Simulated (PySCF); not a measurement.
**SiCl2 (SMILES Cl[Si]Cl) at 5 levels**

We compute a comparison of 5 runs (HF/STO-3G, HF/cc-pVDZ, HF/def2-SVP, PBE0/def2-SVP, B3LYP/6-31G*) of SiCl2. Input form: a Python script.

The results are computed with PySCF 2.14.0.

**Experimental background.**

Dichlorosilylene is a bent triatomic molecule with a singlet ground state, ¹A₁. The properties below are for the gas and are quoted from reference works.

Spectroscopy gives a ground-state Si–Cl bond length r₀ of 2.068 Å and a Cl–Si–Cl angle of 101.5° [4]. The r₀ length includes zero-point motion and should exceed the equilibrium length of a static calculation by a few thousandths of an ångström. The symmetric stretch ν₁ lies at 521.6 cm⁻¹ and the bend ν₂ at 200.6 cm⁻¹ [4].

The origin T₀₀ of the transition from the ground state to the excited ¹B₁ state is at 30013.5 cm⁻¹ [4], about 3.7 eV. In the excited state the bond shortens to 2.032 Å and the angle opens to 123.4° [4]. Because the angle changes by 21.9°, a vertical excitation energy calculated at the ground-state geometry lies above T₀₀; the closer counterpart is the energy difference between the two relaxed states, corrected for their zero-point energies. Laser-induced fluorescence detects the molecule in silicon chloride or chlorine plasmas with excitation at 320 nm [5]. That photon energy is about 0.15 eV above the origin, so the wavelength does not mark the origin itself.

For the standard enthalpy of formation of the gas, one compilation lists −171 ± 3 kJ/mol from mass spectrometry, −167 kJ/mol from tensimetric work and −163 ± 2 kJ/mol from flow, static and equilibrium measurements [1]. Other compiled values are −169 ± 3 kJ/mol at 298 K [3] and −165.64 kJ/mol [2]. These values span 8 kJ/mol, and the stated error ranges of the two extremes do not overlap. They can expose a gross error in a calculated enthalpy but are not a fine test.

Sources

[1] a printed reference work, on structures and heats of formation of silylenes
[2] a printed reference work, on thermochemical and exergy tables of inorganic chemicals
[3] a printed reference work, on enthalpies of formation of free radicals
[4] a printed reference work, on spectroscopy of triatomic heavy carbene analogs
[5] a printed reference work, on laser-induced fluorescence detection of plasma species

The runs below aren't set against these values.

## Step 1: The molecule

The species is SiCl2 (3 atoms), meant as a singlet with charge 0. As SMILES, `Cl[Si]Cl`. The coordinates come from a PBE0-D4/def2-TZVP relaxation.

Bond lengths: Cl1–Si2 2.077 Å, Si2–Cl3 2.077 Å. Angles: Cl1–Si2–Cl3 101.3°.

## Step 2: Energy and forces at HF/STO-3G (run 1)

Contents of calc.py:

```python
# Cl[Si]Cl
from pyscf import gto

molecule = gto.M(
    atom=[
    ('Cl', (0.293800, 1.603800, 0.338000)),
    ('Si', (-0.770100, -0.010400, -0.422000)),
    ('Cl', (0.476300, -1.593400, 0.084000)),
],
    charge=0,
    verbose=4,
    max_memory=1860,
    spin=0,
    basis='sto-3g',
)

hf = molecule.RHF()
hf.conv_tol = 1e-10
hf.kernel()
if not hf.converged:
    hf = hf.newton().run(hf.mo_coeff, hf.mo_occ)

energy = hf.e_tot
print(f'total energy: {energy:.8f} hartree')
grad = hf.nuc_grad_method().kernel()
hf.analyze()
```

Run with:

```console
$ OMP_NUM_THREADS=1 python calc.py
```

The log of the run:

```text
PySCF version 2.14.0

[INPUT] num. atoms = 3
[INPUT] num. electrons = 48
[INPUT] charge = 0
[INPUT] spin (= nelec alpha-beta = 2S) = 0
[INPUT] symmetry False subgroup None
[INPUT] Mole.unit = angstrom
[INPUT] Symbol           X                Y                Z      unit          X                Y                Z       unit  Magmom
[INPUT]  1 Cl     0.293800000000   1.603800000000   0.338000000000 AA    0.555201535397   3.030742758577   0.638727430103 Bohr   0.0
[INPUT]  2 Si    -0.770100000000  -0.010400000000  -0.422000000000 AA   -1.455278088528  -0.019653151695  -0.797464424566 Bohr   0.0
[INPUT]  3 Cl     0.476300000000  -1.593400000000   0.084000000000 AA    0.900076553130  -3.011089606882   0.158736994463 Bohr   0.0

nuclear repulsion = 168.862006424239
number of shells = 15
number of NR pGTOs = 81
number of NR cGTOs = 27
basis = sto-3g
ecp = {}

[... 36 lines left out ...]
total energy: -1194.84420631 hartree
[... 12 lines left out ...]
One-electron Energy =                -1995.279412121878522
[... 2 lines left out ...]
DFT Exchange-Correlation Energy =      -75.729266661932002
[... 4 lines left out ...]
MO #3   energy= -68.0819721149949  occ= 2
[... 2 lines left out ...]
MO #6   energy= -7.78024424730468  occ= 2
[... 2 lines left out ...]
MO #9   energy= -7.77565533802554  occ= 2
[... 2 lines left out ...]
MO #12  energy= -6.06824502480812  occ= 2
[... 2 lines left out ...]
MO #15  energy= -4.08233113439842  occ= 2
[... 2 lines left out ...]
MO #18  energy= -0.609836314158672 occ= 2
[... 2 lines left out ...]
MO #21  energy= -0.425465094662073 occ= 2
MO #22  energy= -0.393174733097127 occ= 2
MO #23  energy= -0.381016989931149 occ= 2
MO #24  energy= -0.307979054779239 occ= 2
MO #25  energy= 0.136484439657753  occ= 0
MO #26  energy= 0.3309521305618    occ= 0
MO #27  energy= 0.332898558217958  occ= 0
 ** Mulliken pop on meta-lowdin orthogonal AOs  **
 ** Mulliken pop  **
pop of  0 Cl 1s           2.00000
pop of  0 Cl 2s           1.99990
pop of  0 Cl 3s           1.93280
pop of  0 Cl 2px          1.99992
pop of  0 Cl 2py          1.99982
pop of  0 Cl 2pz          1.99994
pop of  0 Cl 3px          1.84582
pop of  0 Cl 3py          1.68563
pop of  0 Cl 3pz          1.86372
pop of  1 Si 1s           2.00000
pop of  1 Si 2s           1.99992
pop of  1 Si 3s           1.80175
pop of  1 Si 2px          1.99925
pop of  1 Si 2py          1.99904
pop of  1 Si 2pz          1.99939
pop of  1 Si 3px          0.69650
pop of  1 Si 3py          0.50659
pop of  1 Si 3pz          0.34239
pop of  2 Cl 1s           2.00000
pop of  2 Cl 2s           1.99990
pop of  2 Cl 3s           1.93281
pop of  2 Cl 2px          1.99989
pop of  2 Cl 2py          1.99983
pop of  2 Cl 2pz          1.99996
pop of  2 Cl 3px          1.80206
pop of  2 Cl 3py          1.69602
pop of  2 Cl 3pz          1.89713
 ** Mulliken atomic charges  **
charge of    0Cl =     -0.32756
charge of    1Si =      0.65515
charge of    2Cl =     -0.32760
Dipole moment(X, Y, Z, Debye): -2.73671, -0.03666, -1.49963
```

Run time: 2.4 s. Hardware: 1 thread of Intel Xeon at 2.50GHz (Skylake/Cascade Lake), shared host; peak memory 0.12 GiB.

## Step 3: Energy and gradient at HF/cc-pVDZ (run 2)

Contents of run.py:

```python
import pyscf.grad
from pyscf import gto

mol = gto.M(
    atom=[
    ('Cl', (0.293800, 1.603800, 0.338000)),
    ('Si', (-0.770100, -0.010400, -0.422000)),
    ('Cl', (0.476300, -1.593400, 0.084000)),
],
    max_memory=1860,
    verbose=4,
    basis='cc-pvdz',
)

mf = mol.RHF()
mf.conv_tol = 1e-10
mf.kernel()
if not mf.converged:
    mf = mf.newton().run(mf.mo_coeff, mf.mo_occ)

energy = mf.e_tot
print(f'total energy: {energy:.8f} hartree')
grad = mf.Gradients().kernel()
mf.analyze()
```

Run with:

```console
$ OMP_NUM_THREADS=1 python run.py
```

The log of the run:

```text
PySCF version 2.14.0

[INPUT] num. atoms = 3
[INPUT] num. electrons = 48
[INPUT] charge = 0
[INPUT] spin (= nelec alpha-beta = 2S) = 0
[INPUT] symmetry False subgroup None
[INPUT] Mole.unit = angstrom
[INPUT] Symbol           X                Y                Z      unit          X                Y                Z       unit  Magmom
[INPUT]  1 Cl     0.293800000000   1.603800000000   0.338000000000 AA    0.555201535397   3.030742758577   0.638727430103 Bohr   0.0
[INPUT]  2 Si    -0.770100000000  -0.010400000000  -0.422000000000 AA   -1.455278088528  -0.019653151695  -0.797464424566 Bohr   0.0
[INPUT]  3 Cl     0.476300000000  -1.593400000000   0.084000000000 AA    0.900076553130  -3.011089606882   0.158736994463 Bohr   0.0

nuclear repulsion = 168.862006424239
number of shells = 15
number of NR pGTOs = 123
number of NR cGTOs = 54
basis = cc-pvdz
ecp = {}

[... 40 lines left out ...]
total energy: -1208.00667839 hartree
[... 15 lines left out ...]
DFT Exchange-Correlation Energy =      -75.519930198892894
[... 7 lines left out ...]
MO #6   energy= -8.03352925359344  occ= 2
[... 5 lines left out ...]
MO #12  energy= -6.22910095943343  occ= 2
[... 5 lines left out ...]
MO #18  energy= -0.676819925287912 occ= 2
[... 5 lines left out ...]
MO #24  energy= -0.37560171438047  occ= 2
[... 5 lines left out ...]
MO #30  energy= 0.418646350146805  occ= 0
[... 5 lines left out ...]
MO #36  energy= 0.565617944918902  occ= 0
[... 5 lines left out ...]
MO #42  energy= 0.896048828024049  occ= 0
[... 5 lines left out ...]
MO #48  energy= 1.04680745096147   occ= 0
[... 5 lines left out ...]
MO #54  energy= 1.51636801893758   occ= 0
[... 21 lines left out ...]
pop of  1 Si 2s           1.99996
pop of  1 Si 3s           1.71107
pop of  1 Si 4s           0.01371
pop of  1 Si 2px          1.99999
pop of  1 Si 2py          1.99999
pop of  1 Si 2pz          1.99999
pop of  1 Si 3px          0.73828
pop of  1 Si 3py          0.46598
pop of  1 Si 3pz          0.38550
pop of  1 Si 4px          0.00541
pop of  1 Si 4py          0.01548
pop of  1 Si 4pz          0.00186
pop of  1 Si 3dxy         0.01810
pop of  1 Si 3dyz         0.01223
pop of  1 Si 3dz^2        0.00925
pop of  1 Si 3dxz         0.00848
pop of  1 Si 3dx2-y2      0.01106
pop of  2 Cl 1s           2.00000
pop of  2 Cl 2s           1.99997
pop of  2 Cl 3s           1.85889
pop of  2 Cl 4s           0.00095
pop of  2 Cl 2px          2.00000
pop of  2 Cl 2py          2.00000
pop of  2 Cl 2pz          2.00000
pop of  2 Cl 3px          1.81313
pop of  2 Cl 3py          1.73929
pop of  2 Cl 3pz          1.87130
pop of  2 Cl 4px          0.00145
pop of  2 Cl 4py          0.00121
pop of  2 Cl 4pz          0.00067
pop of  2 Cl 3dxy         0.00649
pop of  2 Cl 3dyz         0.00258
pop of  2 Cl 3dz^2        0.00205
pop of  2 Cl 3dxz         0.00137
pop of  2 Cl 3dx2-y2      0.00251
 ** Mulliken atomic charges  **
charge of    0Cl =     -0.30180
charge of    1Si =      0.60365
charge of    2Cl =     -0.30185
Dipole moment(X, Y, Z, Debye): -1.15211, -0.01512, -0.63129
```

Wall time 4.5 s (1 thread of Intel Xeon at 2.50GHz (Skylake/Cascade Lake), shared host); peak memory 0.13 GiB.

## Step 4: Energy and gradient at HF/def2-SVP (run 3)

Contents of mol.xyz:

```xyz
3

Cl     0.293800     1.603800     0.338000
Si    -0.770100    -0.010400    -0.422000
Cl     0.476300    -1.593400     0.084000
```

Contents of calc.py:

```python
# Cl[Si]Cl
from pyscf import gto

mol = gto.M(
    atom='mol.xyz',
    verbose=3,
    charge=0,
    max_memory=1860,
    basis='def2-svp',
    spin=0,
)

hf = mol.RHF()
hf.conv_tol = 1e-10
hf.kernel()
if not hf.converged:
    hf = hf.newton().run(hf.mo_coeff, hf.mo_occ)

e_final = hf.e_tot
print('Final energy', e_final)
grad = hf.nuc_grad_method().kernel()
hf.analyze()
```

Run with:

```console
$ OMP_NUM_THREADS=1 python calc.py
```

The log of the run:

```text
converged SCF energy = -1207.61329044603
Final energy -1207.6132904460276
--------------- RHF gradients ---------------
         x                y                z
0 Cl    -0.0019263327    -0.0032901773    -0.0014167358
1 Si     0.0042110152     0.0000748485     0.0023095447
2 Cl    -0.0022846826     0.0032153289    -0.0008928089
----------------------------------------------
**** MO energy ****
MO #1   energy= -104.797255224192  occ= 2
MO #2   energy= -104.797234504081  occ= 2
MO #3   energy= -68.8532249615073  occ= 2
MO #4   energy= -10.5621091867246  occ= 2
MO #5   energy= -10.5620922355976  occ= 2
MO #6   energy= -8.03623370242556  occ= 2
MO #7   energy= -8.03621640069269  occ= 2
MO #8   energy= -8.03415170015685  occ= 2
MO #9   energy= -8.0341361940122   occ= 2
MO #10  energy= -8.03370489739872  occ= 2
MO #11  energy= -8.03368531487375  occ= 2
MO #12  energy= -6.21870426725446  occ= 2
MO #13  energy= -4.32357759381942  occ= 2
MO #14  energy= -4.32307616948215  occ= 2
MO #15  energy= -4.32180726456171  occ= 2
MO #16  energy= -1.1207197541513   occ= 2
MO #17  energy= -1.08814974513084  occ= 2
MO #18  energy= -0.669862667869351 occ= 2
MO #19  energy= -0.547671123013408 occ= 2
MO #20  energy= -0.51580394638775  occ= 2
MO #21  energy= -0.503042783370886 occ= 2
MO #22  energy= -0.469610065313919 occ= 2
MO #23  energy= -0.454330705811283 occ= 2
MO #24  energy= -0.371819083234928 occ= 2
MO #25  energy= 0.0146609339642925 occ= 0
MO #26  energy= 0.136799543514584  occ= 0
MO #27  energy= 0.170142164087052  occ= 0
MO #28  energy= 0.251223231840327  occ= 0
MO #29  energy= 0.492438829015263  occ= 0
MO #30  energy= 0.501109361714478  occ= 0
MO #31  energy= 0.530045610268164  occ= 0
MO #32  energy= 0.570054724203696  occ= 0
MO #33  energy= 0.577444262327737  occ= 0
MO #34  energy= 0.613872987851078  occ= 0
MO #35  energy= 0.675113023513596  occ= 0
MO #36  energy= 0.72511193358381   occ= 0
MO #37  energy= 0.794268361970356  occ= 0
MO #38  energy= 0.861447885367857  occ= 0
MO #39  energy= 1.01027880814975   occ= 0
MO #40  energy= 1.01994694166087   occ= 0
MO #41  energy= 1.02315350844134   occ= 0
MO #42  energy= 1.02350158764099   occ= 0
MO #43  energy= 1.02620564410053   occ= 0
MO #44  energy= 1.07168318496941   occ= 0
MO #45  energy= 1.07998891992822   occ= 0
MO #46  energy= 1.08433399942136   occ= 0
MO #47  energy= 1.12231889610177   occ= 0
MO #48  energy= 1.20443773587651   occ= 0
MO #49  energy= 1.22234234724783   occ= 0
MO #50  energy= 1.23932033654591   occ= 0
MO #51  energy= 1.27223341764334   occ= 0
MO #52  energy= 1.2724352986295    occ= 0
MO #53  energy= 1.55750407129823   occ= 0
MO #54  energy= 1.62260207777561   occ= 0
 ** Mulliken atomic charges  **
charge of    0Cl =     -0.29158
charge of    1Si =      0.58320
charge of    2Cl =     -0.29162
Dipole moment(X, Y, Z, Debye): -1.04017, -0.01362, -0.56995
```

Wall time 3.6 s (1 thread of Intel Xeon at 2.50GHz (Skylake/Cascade Lake), shared host); peak memory 0.13 GiB.

Run 4 isn't shown in full; the table further down has it.

## Step 5: Energy and forces at B3LYP/6-31G(d) (Cartesian functions) (run 5)

Contents of job.py:

```python
from pyscf import gto, dft

system = gto.M(
    atom='''
Cl     0.293800     1.603800     0.338000
Si    -0.770100    -0.010400    -0.422000
Cl     0.476300    -1.593400     0.084000
''',
    charge=0,
    max_memory=1860,
    cart=True,
    basis='6-31g*',
    verbose=4,
)

mf = dft.RKS(system, xc='b3lyp')
mf.conv_tol = 1e-10
mf.grids.level = 5
mf.kernel()
if not mf.converged:
    mf = mf.newton().run(mf.mo_coeff, mf.mo_occ)

e_tot = mf.e_tot
print('Final energy', e_tot)
grad = mf.nuc_grad_method().kernel()
mf.analyze()
```

Run with:

```console
$ OMP_NUM_THREADS=1 python job.py
```

The log of the run:

```text
PySCF version 2.14.0

[INPUT] num. atoms = 3
[INPUT] num. electrons = 48
[INPUT] charge = 0
[INPUT] spin (= nelec alpha-beta = 2S) = 0
[INPUT] symmetry False subgroup None
[INPUT] Mole.unit = angstrom
[INPUT] Cartesian GTO integrals (6d 10f)
[INPUT] Symbol           X                Y                Z      unit          X                Y                Z       unit  Magmom
[INPUT]  1 Cl     0.293800000000   1.603800000000   0.338000000000 AA    0.555201535397   3.030742758577   0.638727430103 Bohr   0.0
[INPUT]  2 Si    -0.770100000000  -0.010400000000  -0.422000000000 AA   -1.455278088528  -0.019653151695  -0.797464424566 Bohr   0.0
[INPUT]  3 Cl     0.476300000000  -1.593400000000   0.084000000000 AA    0.900076553130  -3.011089606882   0.158736994463 Bohr   0.0

nuclear repulsion = 168.862006424239
number of shells = 24
number of NR pGTOs = 156
number of NR cGTOs = 57
basis = 6-31g*
ecp = {}

[... 66 lines left out ...]
One-electron Energy =                -2008.238199967319133
[... 7 lines left out ...]
MO #3   energy= -66.2208816397778  occ= 2
[... 5 lines left out ...]
MO #9   energy= -7.23084623030272  occ= 2
[... 5 lines left out ...]
MO #15  energy= -3.71803219543633  occ= 2
[... 5 lines left out ...]
MO #21  energy= -0.374513444785778 occ= 2
[... 5 lines left out ...]
MO #27  energy= 0.00369449589450621 occ= 0
[... 5 lines left out ...]
MO #33  energy= 0.383186240641354  occ= 0
[... 5 lines left out ...]
MO #39  energy= 0.522603326629374  occ= 0
[... 5 lines left out ...]
MO #45  energy= 0.850140861788239  occ= 0
[... 5 lines left out ...]
MO #51  energy= 0.926905814130978  occ= 0
[... 5 lines left out ...]
MO #57  energy= 4.23776112246772   occ= 0
[... 24 lines left out ...]
pop of  1 Si 4s           0.01755
pop of  1 Si 2px          1.99989
pop of  1 Si 2py          1.99987
pop of  1 Si 2pz          1.99988
pop of  1 Si 3px          0.72203
pop of  1 Si 3py          0.49860
pop of  1 Si 3pz          0.44327
pop of  1 Si 4px          0.00800
pop of  1 Si 4py          0.02124
pop of  1 Si 4pz          0.00337
pop of  1 Si 3dxx         0.00468
pop of  1 Si 3dxy         0.01419
pop of  1 Si 3dxz         0.00626
pop of  1 Si 3dyy         0.00577
pop of  1 Si 3dyz         0.00869
pop of  1 Si 3dzz         0.00617
pop of  2 Cl 1s           1.99999
pop of  2 Cl 2s           1.99969
pop of  2 Cl 3s           1.87159
pop of  2 Cl 4s           0.00235
pop of  2 Cl 2px          1.99995
pop of  2 Cl 2py          1.99994
pop of  2 Cl 2pz          1.99995
pop of  2 Cl 3px          1.78794
pop of  2 Cl 3py          1.72285
pop of  2 Cl 3pz          1.83577
pop of  2 Cl 4px          0.00215
pop of  2 Cl 4py          0.00257
pop of  2 Cl 4pz          0.00068
pop of  2 Cl 3dxx         0.00089
pop of  2 Cl 3dxy         0.00471
pop of  2 Cl 3dxz         0.00098
pop of  2 Cl 3dyy         0.00137
pop of  2 Cl 3dyz         0.00169
pop of  2 Cl 3dzz         0.00107
 ** Mulliken atomic charges  **
charge of    0Cl =     -0.23612
charge of    1Si =      0.47225
charge of    2Cl =     -0.23614
Dipole moment(X, Y, Z, Debye): -1.04886, -0.01382, -0.57471
```

Run time: 16 s. Hardware: 1 thread of Intel Xeon at 2.50GHz (Skylake/Cascade Lake), shared host; peak memory 0.57 GiB.

## Step 6: Overview of the runs

```csv
run,level,integration grid,Cartesian functions,energy (Eh),dipole moment (D),HOMO energy (eV),LUMO energy (eV),wall time
1,HF/STO-3G,–,no,-1194.844206,3.12,-8.38,3.71,2.4 s
2,HF/cc-pVDZ,–,no,-1208.006678,1.31,-10.22,0.29,4.5 s
3,HF/def2-SVP,–,no,-1207.613290,1.19,-10.12,0.40,3.6 s
4,PBE0/def2-SVP,5,no,-1209.150010,0.86,-7.65,-2.79,11 s
5,B3LYP/6-31G* (Cartesian functions),5,yes,-1209.949731,1.20,-7.62,-3.13,16 s
```

## Step 7: What came out

| quantity | value |
| --- | --- |
| run 5: total energy | -1209.94973 Eh |
| run 5: dipole moment | 1.20 D |
| run 5: HOMO energy | -7.62 eV |
| run 5: LUMO energy | -3.13 eV |
| run 5: HOMO–LUMO gap | 4.50 eV |
| run 5: largest force on an atom | 0.582 eV/Å |

**Reading.** The dipole moment (its size) runs from 0.86 D (PBE0/def2-SVP) to 3.12 D (HF/STO-3G). The two ends differ in method and basis. The HOMO–LUMO gap runs from 4.50 eV (B3LYP/6-31G*) to 12.09 eV (HF/STO-3G). Totals of different functionals can't be ranked against each other. In run 1 the basis is minimal, so the values are rough. All runs together took 38 s, the longest 16 s.
